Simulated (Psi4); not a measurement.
**UHF/cc-pVTZ-DK (sfX2C, sweep point 2) run of SiH (SMILES [SiH])**

What is the vertical ionisation energy of SiH at UHF/cc-pVTZ-DK (sfX2C, sweep point 2)? 

The calculation is run with Psi4 1.11.

**What is known from experiment.**

Silylidyne, SiH: measured properties of the free radical

All values refer to the gas-phase diatomic molecule and, apart from the plasma measurement, describe its ground state. All are taken from reference works.

Electronic spectroscopy gives the rotational constant of the X ²Π state, B_e = 7.500 cm⁻¹ [5]. For ²⁸SiH this constant corresponds to the compiled bond lengths, which are 1.520 Å [2] and 1.521 Å [3].

For the vibration, molecular spectroscopy gives a harmonic wavenumber ω_e of 2045 cm⁻¹ for ²⁸SiH [4], while another compilation has 2041.8 cm⁻¹ [2]. Both are harmonic constants, so they compare directly with a calculated harmonic frequency and not with an anharmonic fundamental.

Laser-induced fluorescence detects the radical in silane or disilane plasmas, where it is excited from X ²Π to A ²Δ at 413 nm [6]. This corresponds to a photon energy of about 3.0 eV.

The compiled dissociation energy D₀ is 3.06 eV [4]. It is counted from the lowest vibrational level, so a well depth calculated without zero-point energy should be larger by roughly 0.13 eV, which far exceeds the last digit quoted.

Compiled thermochemical data give an enthalpy of formation from the elements of 376.6 ± 8.4 kJ/mol at 298 K [1]. That uncertainty, nearly 0.1 eV, limits how closely the value can test a calculated energy.

Sources

[1] a printed reference work, on enthalpies of formation of free radicals
[2] a printed reference work, on ab initio calculations of small molecule properties
[3] a printed reference work, on bond force constants and lengths of diatomic molecules
[4] a printed reference work, on spectroscopic constants of diatomic molecules
[5] a printed reference work, on spectroscopic constants of diatomic molecules
[6] a printed reference work, on laser-induced fluorescence detection of plasma species

This is context; the session makes no direct comparison.

## 1. The system as given

The species is SiH (2 atoms), meant as a doublet with charge 0. SMILES: `[SiH]`. The coordinates come from a PBE0-D4/def2-TZVP relaxation.

Bond lengths: Si1–H2 1.532 Å.

## 2. The energy at UHF/cc-pVTZ-DK (sfX2C, sweep point 2)

The input, calc.inp:

```
memory 1600 MB

molecule mol {
  0 2
  Si     0.000000     0.000000    -0.007580
  H      0.000000     0.000000     1.524140
  units angstrom
  symmetry c1
}

set {
  reference uhf
  puream true
  scf_type pk
  maxiter 100
  relativistic x2c
}

energy("hf/cc-pVTZ-DK")
print_variables()
```

Started as:

```bash
$ psi4 -n 1 calc.inp calc.out
```

calc.out:

```text
Psi4 1.11 release

Relativistic analytic gradients are not implemented yet, re-routing to finite differences.

   => Loading Basis Set <=

    Name: CC-PVTZ-DK
    Role: ORBITAL
    Keyword: BASIS

         ---------------------------------------------------------
                                   SCF
                              UHF Reference
                        1 Threads,   1525 MiB Core
         ---------------------------------------------------------

  ==> Geometry <==

    Molecular point group: c1
    Full point group: C_inf_v

    Geometry (in Angstrom), charge = 0, multiplicity = 2:

       Center              X                  Y                   Z               Mass
    ------------   -----------------  -----------------  -----------------  -----------------
         SI           0.000000000000     0.000000000000    -0.053259237182    27.976926534650
         H            0.000000000000     0.000000000000     1.478460762818     1.007825032230

  Running in c1 symmetry.

  Rotational constants: A = ************  B =      7.38622  C =      7.38622 [cm^-1]
  Rotational constants: A = ************  B = 221433.26922  C = 221433.26922 [MHz]
  Nuclear repulsion =    4.836707067466639

  Charge       = 0
  Multiplicity = 2
  Electrons    = 15
  Nalpha       = 8
  Nbeta        = 7

  ==> Algorithm <==

  SCF Algorithm Type is PK.
  DIIS enabled.
  MOM disabled.
  Fractional occupation disabled.
  Guess Type is SAD.
  Energy threshold   = 1.00e-06
  Density threshold  = 1.00e-06
  Integral threshold = 1.00e-12

  ==> Primary Basis <==

  Basis Set: CC-PVTZ-DK
    Blend: CC-PVTZ-DK
    Number of shells: 18
    Number of basis functions: 48
    Number of Cartesian functions: 54
    Spherical Harmonics?: true
    Max angular momentum: 3

   => Loading Basis Set <=

    Name: (CC-PVTZ-DK AUX)
    Role: DECON
    Keyword: BASIS_RELATIVISTIC

  ==> Integral Setup <==

  Using in-core PK algorithm.
   Calculation information:
      Number of atoms:                   2
      Number of AO shells:              18
      Number of primitives:             68
      Number of atomic orbitals:        54
      Number of basis functions:        48

      Integral cutoff                 1.00e-12
      Number of threads:                 1

  Performing in-core PK
  Using 1384152 doubles for integral storage.
  We computed 14706 shell quartets total.
  Whereas there are 14706 unique shell quartets.

  ==> DiskJK: Disk-Based J/K Matrices <==

    J tasked:                  Yes
    K tasked:                  Yes
    wK tasked:                  No
    Memory [MiB]:             1144
    Schwarz Cutoff:          1E-12

 OEINTS: Using relativistic (X2C) overlap, kinetic, and potential integrals.
         ------------------------------------------------------------
         Spin-Free X2C Integrals at the One-Electron Level (SFX2C-1e)
         ------------------------------------------------------------

  ==> X2C Options <==

    Computational Basis: CC-PVTZ-DK
    X2C Basis: (CC-PVTZ-DK AUX)
    The X2C Hamiltonian will be computed in the X2C Basis

    Comparing only 48 out of 75 elements of H_Dirac

    The 1-norm of |H_X2C - H_Dirac| is: 24.352695749594

    WARNING: The X2C and Dirac Hamiltonians have substatially different eigenvalues!
             This is probably caused by the recontraction of the basis set.

  Minimum eigenvalue in the overlap matrix is 6.0184823194E-03.
  Reciprocal condition number of the overlap matrix is 1.5438304129E-03.
    Using symmetric orthogonalization.

  ==> Pre-Iterations <==

  SCF Guess: Superposition of Atomic Densities via on-the-fly atomic UHF (no occupation information).

   -------------------------
    Irrep   Nso     Nmo
   -------------------------
     A         48      48
   -------------------------
    Total      48      48
   -------------------------

  ==> Iterations <==

                        Total Energy        Delta E     RMS |[F,P]|

   @UHF iter SAD:  -289.42296230209939   -2.89423e+02   0.00000e+00
   @UHF iter   1:  -290.03080559521999   -6.07843e-01   2.56147e-03 DIIS/ADIIS
   @UHF iter   2:  -290.03964756813417   -8.84197e-03   6.88099e-04 DIIS/ADIIS
   @UHF iter   3:  -290.04091202901117   -1.26446e-03   2.97378e-04 DIIS/ADIIS
   @UHF iter   4:  -290.04133826422219   -4.26235e-04   8.71828e-05 DIIS
   @UHF iter   5:  -290.04138624688835   -4.79827e-05   2.91294e-05 DIIS
   @UHF iter   6:  -290.04139267532787   -6.42844e-06   1.69289e-05 DIIS
   @UHF iter   7:  -290.04139558822646   -2.91290e-06   7.16901e-06 DIIS
   @UHF iter   8:  -290.04139609637599   -5.08150e-07   1.27720e-06 DIIS
   @UHF iter   9:  -290.04139610599725   -9.62126e-09   3.48468e-07 DIIS
  Energy and wave function converged.

  ==> Post-Iterations <==

   @Spin Contamination Metric:   2.169226689E-02
   @S^2 Expected:                7.500000000E-01
   @S^2 Observed:                7.716922669E-01
   @S   Expected:                5.000000000E-01
   @S   Observed:                5.000000000E-01

    Orbital Energies [Eh]
    ---------------------

    Alpha Occupied:

       1A    -68.972919     2A     -6.180455     3A     -4.263122
       4A     -4.252826     5A     -4.251019     6A     -0.656879
       7A     -0.387919     8A     -0.296605

    Alpha Virtual:

       9A      0.002551    10A      0.156267    11A      0.267171
      12A      0.330640    13A      0.337813    14A      0.338967
      15A      0.347620    16A      0.350517    17A      0.363045
      18A      0.393005    19A      0.457914    20A      0.656560
      21A      0.946786    22A      0.949971    23A      1.151195
      24A      1.174843    25A      1.174921    26A      1.186456
      27A      1.186593    28A      1.188336    29A      1.191358
      30A      1.200594    31A      1.200863    32A      1.408072
      33A      1.473339    34A      1.483031    35A      1.676720
      36A      2.312667    37A      2.457169    38A      2.461147
      39A      2.675973    40A      3.259068    41A      3.565859
      42A      3.565879    43A      3.806616    44A      3.811642
      45A      4.203391    46A      4.223266    47A      4.227730
      48A      4.899845

    Beta Occupied:

       1A    -68.967971     2A     -6.174419     3A     -4.250285
       4A     -4.249035     5A     -4.236839     6A     -0.601954
       7A     -0.365696

    Beta Virtual:

       8A      0.015307     9A      0.061043    10A      0.169688
      11A      0.281162    12A      0.352254    13A      0.353397
      14A      0.383883    15A      0.392270    16A      0.394730
      17A      0.399705    18A      0.437583    19A      0.467003
      20A      0.667359    21A      0.948246    22A      0.968205
      23A      1.154141    24A      1.188741    25A      1.206741
      26A      1.212667    27A      1.220891    28A      1.222867
      29A      1.223413    30A      1.223692    31A      1.224049
      32A      1.418121    33A      1.474909    34A      1.504091
      35A      1.682109    36A      2.320449    37A      2.465473
      38A      2.498909    39A      2.677414    40A      3.263542
      41A      3.567439    42A      3.567506    43A      3.805907
      44A      3.814953    45A      4.203503    46A      4.222561
      47A      4.228889    48A      4.900571

    Final Occupation by Irrep:
              A
    DOCC [     7 ]
    SOCC [     1 ]
    NA   [     8 ]
    NB   [     7 ]

  @UHF Final Energy:  -290.04139610599725

   => Energetics <=

    Nuclear Repulsion Energy =              4.8367070674666390
    One-Electron Energy =                -411.6482823300340215
    Two-Electron Energy =                 116.7701791565701512
    Total Energy =                       -290.0413961059972507

  UHF NO Occupations:
  HONO-2 :    6  A 1.9997993
  HONO-1 :    7  A 1.9893019
  HONO-0 :    8  A 1.0000000
  LUNO+0 :    9  A 0.0106981
  LUNO+1 :   10  A 0.0002007
  LUNO+2 :   11  A 0.0000041
  LUNO+3 :   12  A 0.0000002

Computation Completed

Properties will be evaluated at   0.000000,   0.000000,   0.000000 [a0]

Properties computed using the SCF density matrix

 Multipole Moments:

 ------------------------------------------------------------------------------------
     Multipole            Electronic (a.u.)      Nuclear  (a.u.)        Total (a.u.)
 ------------------------------------------------------------------------------------

 L = 1.  Multiply by 2.5417464519 to convert [e a0] to [Debye]
 Dipole X            :          0.0000000            0.0000000            0.0000000
 Dipole Y            :         -0.0000000            0.0000000           -0.0000000
 Dipole Z            :         -1.3107900            1.3848507            0.0740607
 Magnitude           :                                                    0.0740607

 ------------------------------------------------------------------------------------

	total time  =          1 seconds =       0.02 minutes

  Variable Map:
  ----------------------------------------------------------------------------
  "CURRENT ENERGY"           =>    -290.041396105997
  "CURRENT REFERENCE ENERGY" =>    -290.041396105997
  "DD SOLVATION ENERGY"      =>       0.000000000000
  "HF KINETIC ENERGY"        =>     291.338438920837
  "HF POTENTIAL ENERGY"      =>    -581.379835026835
  "HF TOTAL ENERGY"          =>    -290.041396105997
  "HF VIRIAL RATIO"          =>       1.995547985979
  "NUCLEAR REPULSION ENERGY" =>       4.836707067467
  "ONE-ELECTRON ENERGY"      =>    -411.648282330034
  "PCM POLARIZATION ENERGY"  =>       0.000000000000
  "PE ENERGY"                =>       0.000000000000
  "SCF ITERATION ENERGY"     =>    -290.041396105997
  "SCF ITERATIONS"           =>       9.000000000000
  "SCF TOTAL ENERGY"         =>    -290.041396105997
  "TWO-ELECTRON ENERGY"      =>     116.770179156570

  Array Variable Map:
  ----------------------------------------------------------------------------
  "CURRENT DIPOLE"           =>       0.000000000000 ... 0.074060711425 1 by 3
  "SCF DIPOLE"               =>       0.000000000000 ... 0.074060711425 1 by 3
  "SCF TOTAL ENERGIES"       =>    -289.422962302099 ... -290.041396105997 1 by 10

    Psi4 run time: 0:00:01.28
```

Wall time 2.3 s (1 thread of AMD EPYC 7B13 (Zen 3), shared host); peak memory 0.4 GiB.

## 3. The singlet cation, same level

The input, job.dat:

```
memory 1.6 GB

molecule {
  1 1
  Si     0.000000     0.000000    -0.007580
  H      0.000000     0.000000     1.524140
  symmetry c1
}

set basis cc-pVTZ-DK
set puream true
set scf_type pk
set relativistic x2c

energy_value, wavefunction = energy("hf", return_wfn=True)
```

Started as:

```bash
$ psi4 -n 1 job.dat job.out
```

job.out:

```text
Psi4 1.11 release

Relativistic analytic gradients are not implemented yet, re-routing to finite differences.

   => Loading Basis Set <=

    Name: CC-PVTZ-DK
    Role: ORBITAL
    Keyword: BASIS

         ---------------------------------------------------------
                                   SCF
                              RHF Reference
                        1 Threads,   1525 MiB Core
         ---------------------------------------------------------

  ==> Geometry <==

    Molecular point group: c1
    Full point group: C_inf_v

    Geometry (in Angstrom), charge = 1, multiplicity = 1:

       Center              X                  Y                   Z               Mass
    ------------   -----------------  -----------------  -----------------  -----------------
         SI           0.000000000000     0.000000000000    -0.053259237182    27.976926534650
         H            0.000000000000     0.000000000000     1.478460762818     1.007825032230

  Running in c1 symmetry.

  Rotational constants: A = ************  B =      7.38622  C =      7.38622 [cm^-1]
  Rotational constants: A = ************  B = 221433.26922  C = 221433.26922 [MHz]
  Nuclear repulsion =    4.836707067466639

  Charge       = 1
  Multiplicity = 1
  Electrons    = 14
  Nalpha       = 7
  Nbeta        = 7

  ==> Algorithm <==

  SCF Algorithm Type is PK.
  DIIS enabled.
  MOM disabled.
  Fractional occupation disabled.
  Guess Type is SAD.
  Energy threshold   = 1.00e-06
  Density threshold  = 1.00e-06
  Integral threshold = 1.00e-12

  ==> Primary Basis <==

  Basis Set: CC-PVTZ-DK
    Blend: CC-PVTZ-DK
    Number of shells: 18
    Number of basis functions: 48
    Number of Cartesian functions: 54
    Spherical Harmonics?: true
    Max angular momentum: 3

   => Loading Basis Set <=

    Name: (CC-PVTZ-DK AUX)
    Role: DECON
    Keyword: BASIS_RELATIVISTIC

  ==> Integral Setup <==

  Using in-core PK algorithm.
   Calculation information:
      Number of atoms:                   2
      Number of AO shells:              18
      Number of primitives:             68
      Number of atomic orbitals:        54
      Number of basis functions:        48

      Integral cutoff                 1.00e-12
      Number of threads:                 1

  Performing in-core PK
  Using 1384152 doubles for integral storage.
  We computed 14706 shell quartets total.
  Whereas there are 14706 unique shell quartets.

  ==> DiskJK: Disk-Based J/K Matrices <==

    J tasked:                  Yes
    K tasked:                  Yes
    wK tasked:                  No
    Memory [MiB]:             1144
    Schwarz Cutoff:          1E-12

 OEINTS: Using relativistic (X2C) overlap, kinetic, and potential integrals.
         ------------------------------------------------------------
         Spin-Free X2C Integrals at the One-Electron Level (SFX2C-1e)
         ------------------------------------------------------------

  ==> X2C Options <==

    Computational Basis: CC-PVTZ-DK
    X2C Basis: (CC-PVTZ-DK AUX)
    The X2C Hamiltonian will be computed in the X2C Basis

    Comparing only 48 out of 75 elements of H_Dirac

    The 1-norm of |H_X2C - H_Dirac| is: 24.352695749594

    WARNING: The X2C and Dirac Hamiltonians have substatially different eigenvalues!
             This is probably caused by the recontraction of the basis set.

  Minimum eigenvalue in the overlap matrix is 6.0184823194E-03.
  Reciprocal condition number of the overlap matrix is 1.5438304129E-03.
    Using symmetric orthogonalization.

  ==> Pre-Iterations <==

  SCF Guess: Superposition of Atomic Densities via on-the-fly atomic UHF (no occupation information).

   -------------------------
    Irrep   Nso     Nmo
   -------------------------
     A         48      48
   -------------------------
    Total      48      48
   -------------------------

  ==> Iterations <==

                        Total Energy        Delta E     RMS |[F,P]|

   @RHF iter SAD:  -289.42296230209939   -2.89423e+02   0.00000e+00
   @RHF iter   1:  -289.74240830397616   -3.19446e-01   3.15393e-03 DIIS/ADIIS
   @RHF iter   2:  -289.76571780099488   -2.33095e-02   5.44377e-04 DIIS/ADIIS
   @RHF iter   3:  -289.76647060906106   -7.52808e-04   7.90910e-05 DIIS
   @RHF iter   4:  -289.76648879300365   -1.81839e-05   1.24394e-05 DIIS
   @RHF iter   5:  -289.76648930429843   -5.11295e-07   1.36837e-06 DIIS
   @RHF iter   6:  -289.76648930945686   -5.15843e-09   2.54976e-07 DIIS
  Energy and wave function converged.

  ==> Post-Iterations <==

    Orbital Energies [Eh]
    ---------------------

    Doubly Occupied:

       1A    -69.328892     2A     -6.529005     3A     -4.600282
       4A     -4.600282     5A     -4.598746     6A     -0.919398
       7A     -0.661335

    Virtual:

       8A     -0.255004     9A     -0.255004    10A     -0.069887
      11A      0.038049    12A      0.091508    13A      0.091508
      14A      0.100730    15A      0.100730    16A      0.112253
      17A      0.144430    18A      0.144430    19A      0.229314
      20A      0.401518    21A      0.687558    22A      0.687558
      23A      0.876886    24A      0.876886    25A      0.880120
      26A      0.893093    27A      0.893093    28A      0.897111
      29A      0.897111    30A      0.913296    31A      0.913296
      32A      1.126028    33A      1.201010    34A      1.201010
      35A      1.398649    36A      2.006162    37A      2.143960
      38A      2.143960    39A      2.391340    40A      2.964969
      41A      3.294374    42A      3.294374    43A      3.530903
      44A      3.530903    45A      3.925454    46A      3.956853
      47A      3.956853    48A      4.628250

    Final Occupation by Irrep:
              A
    DOCC [     7 ]
    NA   [     7 ]
    NB   [     7 ]

  @RHF Final Energy:  -289.76648930945686

   => Energetics <=

    Nuclear Repulsion Energy =              4.8367070674666390
    One-Electron Energy =                -406.7305209648034179
    Two-Electron Energy =                 112.1273245878799401
    Total Energy =                       -289.7664893094568015

Computation Completed

Properties will be evaluated at   0.000000,   0.000000,   0.000000 [a0]

Properties computed using the SCF density matrix

 Multipole Moments:

 ------------------------------------------------------------------------------------
     Multipole            Electronic (a.u.)      Nuclear  (a.u.)        Total (a.u.)
 ------------------------------------------------------------------------------------

 L = 1.  Multiply by 2.5417464519 to convert [e a0] to [Debye]
 Dipole X            :          0.0000000            0.0000000            0.0000000
 Dipole Y            :         -0.0000000            0.0000000           -0.0000000
 Dipole Z            :         -1.1847934            1.3848507            0.2000574
 Magnitude           :                                                    0.2000574

 ------------------------------------------------------------------------------------

	total time  =          2 seconds =       0.03 minutes

    Psi4 run time: 0:00:01.27
```

Wall time 2.3 s (1 thread of AMD EPYC 7B13 (Zen 3), shared host); peak memory 0.4 GiB.

## 4. Outcome

At UHF/cc-pVTZ-DK (sfX2C, sweep point 2):

| quantity | value |
| --- | --- |
| doublet SiH: total energy | -290.04140 Eh |
| doublet SiH: dipole moment | 0.19 D |
| doublet SiH: HOMO energy (highest over α and β) | -8.07 eV |
| doublet SiH: LUMO energy (lowest over α and β) | 0.07 eV |
| doublet SiH: ⟨S²⟩ | 0.772 |
| singlet cation: total energy | -289.76649 Eh |
| singlet cation: HOMO energy | -18.00 eV |
| singlet cation: LUMO energy | -6.94 eV |
| singlet cation: HOMO–LUMO gap | 11.06 eV |
| vertical ionisation energy (to the singlet cation) | 7.481 eV |

In words: The vertical ionisation energy comes to 7.48 eV (173 kcal/mol).
